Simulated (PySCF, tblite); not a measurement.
# CH3F: changes of charge, part 3 of 3

tblite 0.8.0 and PySCF 2.14.0. Atoms count from 0. Earlier steps stand in the parts before.

## Step 26: Single point (CH3F+ (doublet)): HF/jun-cc-pV(T+d)Z

Geometry: PBE0-D3(BJ)/def2-SVP, that of another charge or spin state.

Job settings and geometry (Å):

```
{"job": {"kind": "sp", "xc": "HF", "basis": "jun-cc-pV(T+d)Z", "grid": 2}, "charge": 1, "multiplicity": 2}
C     -0.041434     0.007445    -0.001162
F      1.300098    -0.174092    -0.162074
H     -0.319931    -0.146490     1.054752
H     -0.322244     1.031524    -0.298881
H     -0.597693    -0.711297    -0.625802
```

Output:

```text
final grid: 38928 points
cycle   1  E = -138.6136649849  dE = -4.294e-02  |g| = 1.294e-01  |ddm| = 2.170e-01
cycle   2  E = -138.6196906687  dE = -6.026e-03  |g| = 7.993e-02  |ddm| = 8.248e-02
cycle   3  E = -138.6219922962  dE = -2.302e-03  |g| = 2.835e-02  |ddm| = 3.064e-02
cycle   4  E = -138.6239681040  dE = -1.976e-03  |g| = 3.099e-02  |ddm| = 3.221e-02
cycle   5  E = -138.6259442176  dE = -1.976e-03  |g| = 2.851e-02  |ddm| = 3.110e-02
cycle   6  E = -138.6263676717  dE = -4.235e-04  |g| = 2.860e-02  |ddm| = 6.555e-03
cycle   7  E = -138.6166946914  dE =  9.673e-03  |g| = 3.538e-02  |ddm| = 1.571e-01
cycle   8  E = -138.6187879645  dE = -2.093e-03  |g| = 3.381e-02  |ddm| = 3.561e-02
cycle   9  E = -138.6357964261  dE = -1.701e-02  |g| = 6.259e-02  |ddm| = 3.203e-01
cycle  10  E = -138.6352837932  dE =  5.126e-04  |g| = 2.678e-02  |ddm| = 5.408e-02
cycle  11  E = -138.6289409906  dE =  6.343e-03  |g| = 3.089e-02  |ddm| = 1.083e-01
cycle  12  E = -138.6387361413  dE = -9.795e-03  |g| = 1.776e-02  |ddm| = 1.820e-01
cycle  13  E = -138.6386808275  dE =  5.531e-05  |g| = 2.479e-02  |ddm| = 9.483e-02
cycle  14  E = -138.6393864249  dE = -7.056e-04  |g| = 1.557e-02  |ddm| = 5.484e-02
cycle  15  E = -138.6395203165  dE = -1.339e-04  |g| = 2.154e-03  |ddm| = 9.288e-03
cycle  16  E = -138.6395253649  dE = -5.048e-06  |g| = 2.161e-03  |ddm| = 2.739e-03
cycle  17  E = -138.6395173680  dE =  7.997e-06  |g| = 3.122e-03  |ddm| = 8.121e-03
cycle  18  E = -138.6395303921  dE = -1.302e-05  |g| = 2.106e-04  |ddm| = 5.702e-03
cycle  19  E = -138.6395305783  dE = -1.862e-07  |g| = 1.796e-04  |ddm| = 1.048e-03
cycle  20  E = -138.6395306217  dE = -4.335e-08  |g| = 3.470e-05  |ddm| = 2.873e-04
cycle  21  E = -138.6395306235  dE = -1.764e-09  |g| = 9.229e-06  |ddm| = 7.639e-05
converged SCF energy = -138.6395306235
```

It took 0.7 s on 1 thread of Arm Neoverse V1, shared host.

## Step 27: Single point (CH₃F): HF/jun-cc-pV(T+d)Z

Geometry: PBE0-D3(BJ)/def2-SVP, that of another charge or spin state.

Job settings and geometry (Å):

```
{"job": {"kind": "sp", "xc": "HF", "basis": "jun-cc-pV(T+d)Z", "grid": 2}, "charge": 0, "multiplicity": 1}
C      0.049079     0.130162    -0.062290
F      1.297340    -0.041930     0.118230
H     -0.575307    -0.320495     0.829407
H     -0.278509     1.094969    -0.476617
H     -0.456628    -0.848776    -0.476813
```

Output:

```text
final grid: 38928 points
cycle   1  E = -139.0044939548  dE =  1.732e-01  |g| = 4.468e-01  |ddm| = 1.201e+00
cycle   2  E = -139.0362984562  dE = -3.180e-02  |g| = 2.390e-01  |ddm| = 2.978e-01
cycle   3  E = -139.0447069042  dE = -8.408e-03  |g| = 3.506e-02  |ddm| = 9.183e-02
cycle   4  E = -139.0450033440  dE = -2.964e-04  |g| = 9.850e-03  |ddm| = 2.610e-02
cycle   5  E = -139.0450292437  dE = -2.590e-05  |g| = 2.160e-03  |ddm| = 7.535e-03
cycle   6  E = -139.0450312117  dE = -1.968e-06  |g| = 5.726e-04  |ddm| = 1.867e-03
cycle   7  E = -139.0450313810  dE = -1.693e-07  |g| = 1.049e-04  |ddm| = 6.213e-04
cycle   8  E = -139.0450313879  dE = -6.910e-09  |g| = 2.003e-05  |ddm| = 1.690e-04
converged SCF energy = -139.0450313879
```

It took 0.28 s on 1 thread of Arm Neoverse V1, shared host.

## Step 28: Single point (CH3F+ (doublet), C[F+]): HF/jun-cc-pV(T+d)Z

Geometry: PBE0-D3(BJ)/def2-SVP.

Job settings and geometry (Å):

```
{"job": {"kind": "sp", "xc": "HF", "basis": "jun-cc-pV(T+d)Z", "grid": 2}, "charge": 1, "multiplicity": 2}
C      0.049079     0.130162    -0.062290
F      1.297340    -0.041930     0.118230
H     -0.575307    -0.320495     0.829407
H     -0.278509     1.094969    -0.476617
H     -0.456628    -0.848776    -0.476813
```

Output:

```text
final grid: 38928 points
cycle   1  E = -138.6542484218  dE = -3.875e-02  |g| = 9.438e-02  |ddm| = 2.162e-01
cycle   2  E = -138.6577126841  dE = -3.464e-03  |g| = 2.943e-02  |ddm| = 6.590e-02
cycle   3  E = -138.6581224053  dE = -4.097e-04  |g| = 8.829e-03  |ddm| = 1.645e-02
cycle   4  E = -138.6582040157  dE = -8.161e-05  |g| = 2.362e-03  |ddm| = 1.199e-02
cycle   5  E = -138.6582097000  dE = -5.684e-06  |g| = 1.300e-03  |ddm| = 2.434e-03
cycle   6  E = -138.6582117054  dE = -2.005e-06  |g| = 5.247e-04  |ddm| = 1.571e-03
cycle   7  E = -138.6582121379  dE = -4.325e-07  |g| = 1.344e-04  |ddm| = 8.667e-04
cycle   8  E = -138.6582121664  dE = -2.848e-08  |g| = 3.826e-05  |ddm| = 2.348e-04
cycle   9  E = -138.6582121684  dE = -1.994e-09  |g| = 1.206e-05  |ddm| = 5.843e-05
converged SCF energy = -138.6582121684
```

It took 0.37 s on 1 thread of Arm Neoverse V1, shared host.

## Step 29: Changes of charge: HF/jun-cc-pV(T+d)Z

This step combines the energies above: geometries from PBE0-D3(BJ)/def2-SVP, zero-point and thermal terms from PBE0-D3(BJ)/def2-SVP.

Job settings and geometry (Å):

```
{"job": {"kind": "rx", "dirs": [1], "geom": {"xc": "PBE0", "basis": "def2-SVP", "d3": "d3bj", "grid": 1}, "hess": 1, "level": {"xc": "HF", "basis": "jun-cc-pV(T+d)Z"}}, "charge": 0, "multiplicity": 1}
C     -0.041434     0.007445    -0.001162
F      1.300098    -0.174092    -0.162074
H     -0.319931    -0.146490     1.054752
H     -0.322244     1.031524    -0.298881
H     -0.597693    -0.711297    -0.625802
```

Output (the driver's rows laid out field by field):

```text
ionisation and electron attachment, HF/jun-cc-pV(T+d)Z // PBE0-D3(BJ)/def2-SVP

row 1
  change                  oxidation
  charge                  1
  multiplicity            2
  vertical_ev             12.425
  vertical_s2             0.764
  formula                 CH3F
  smiles                  C[F+]
  kept                    yes
  pieces                  1
  point_group             Cs
  adiabatic_electronic_ev 11.9166
  adiabatic_ev            11.7597
  free_energy_ev          11.7146
  s2                      0.762
  bonds_moved             0 1 1.363 1.273; 0 2 1.103 1.178; 0 4 1.103 1.177
  spin_on                 0 C 0.425; 2 H 0.218; 4 H 0.215; 1 F 0.166
  charge_moved            1 F 0.229; 2 H 0.225; 4 H 0.224; 0 C 0.196
  vertical_back_ev        10.5259
  relaxation_parent_ev    1.3908
  relaxation_ion_ev       0.5084
  reorganisation_ev       1.8992
```

Wall time 1.8 s (1 thread of Arm Neoverse V1, shared host).

Energy taken up on oxidation, or given off on reduction (eV; adiabatic with zero-point energy):

```tsv
change	product	vertical	adiabatic	free energy	reorganisation	⟨S²⟩
oxidation (multiplicity 2)	C[F+]	12.43	11.76	11.71	1.90	0.76
```

On oxidation to multiplicity 2 charge changes most on F1 (+0.23 e), H2 (+0.23 e), H4 (+0.22 e); the spin sits on C0 (0.42), H2 (0.22), H4 (0.21); the bond C0–F1 goes from 1.363 to 1.273 Å.

## Step 30: Summary of results

The summary covers parts 1 to 3.

| quantity | value |
| --- | --- |
| strongest single infrared mode (GFN2-xTB) | 1060 cm⁻¹, 78 km/mol |
| zero-point energy (GFN2-xTB) | 23.8 kcal/mol |
| point group | C3v |
| rotational constants (main isotopes) | 155.72, 26.12, 26.12 GHz |
| ionisation energy (wB97X-D3(BJ)/ma-def2-TZVP) | vertical 13.12 eV, adiabatic 12.39 eV |
| ionisation energy (CCSD(T)/jun-cc-pV(T+d)Z) | vertical 13.29 eV, adiabatic 12.47 eV |
| ionisation energy (MP2/jun-cc-pV(T+d)Z) | vertical 13.95 eV, adiabatic 12.48 eV |
| ionisation energy (HF/jun-cc-pV(T+d)Z) | vertical 12.43 eV, adiabatic 11.76 eV |

**Reading.** All 9 modes are real, so the xTB geometry is a minimum. The strongest single mode, at 1060 cm⁻¹, moves mainly C0 and F1. Unscaled tight-binding wavenumbers are off by several per cent, some by more. Its intensities can rank the bands wrongly. Over 2 steps the energy fell by 0.022 eV; of the close pairs, C0–H3 changed most, 1.091 to 1.103 Å (PBE0/def2-SVP). At wB97X-D3(BJ)/ma-def2-TZVP, relaxation with the zero-point term after oxidation moves the energy taken up from 13.12 eV (vertical) to 12.39 eV (adiabatic, with zero-point energy).

A measured vertical value is 13.05 eV (a printed reference work, data compilation). The calculated vertical value at wB97X-D3(BJ)/ma-def2-TZVP of 13.12 eV is off by +0.07 eV.

Measured adiabatic value: 12.54 eV (a printed reference work, data compilation); the calculated adiabatic value at wB97X-D3(BJ)/ma-def2-TZVP, 12.39 eV, differs by -0.15 eV.
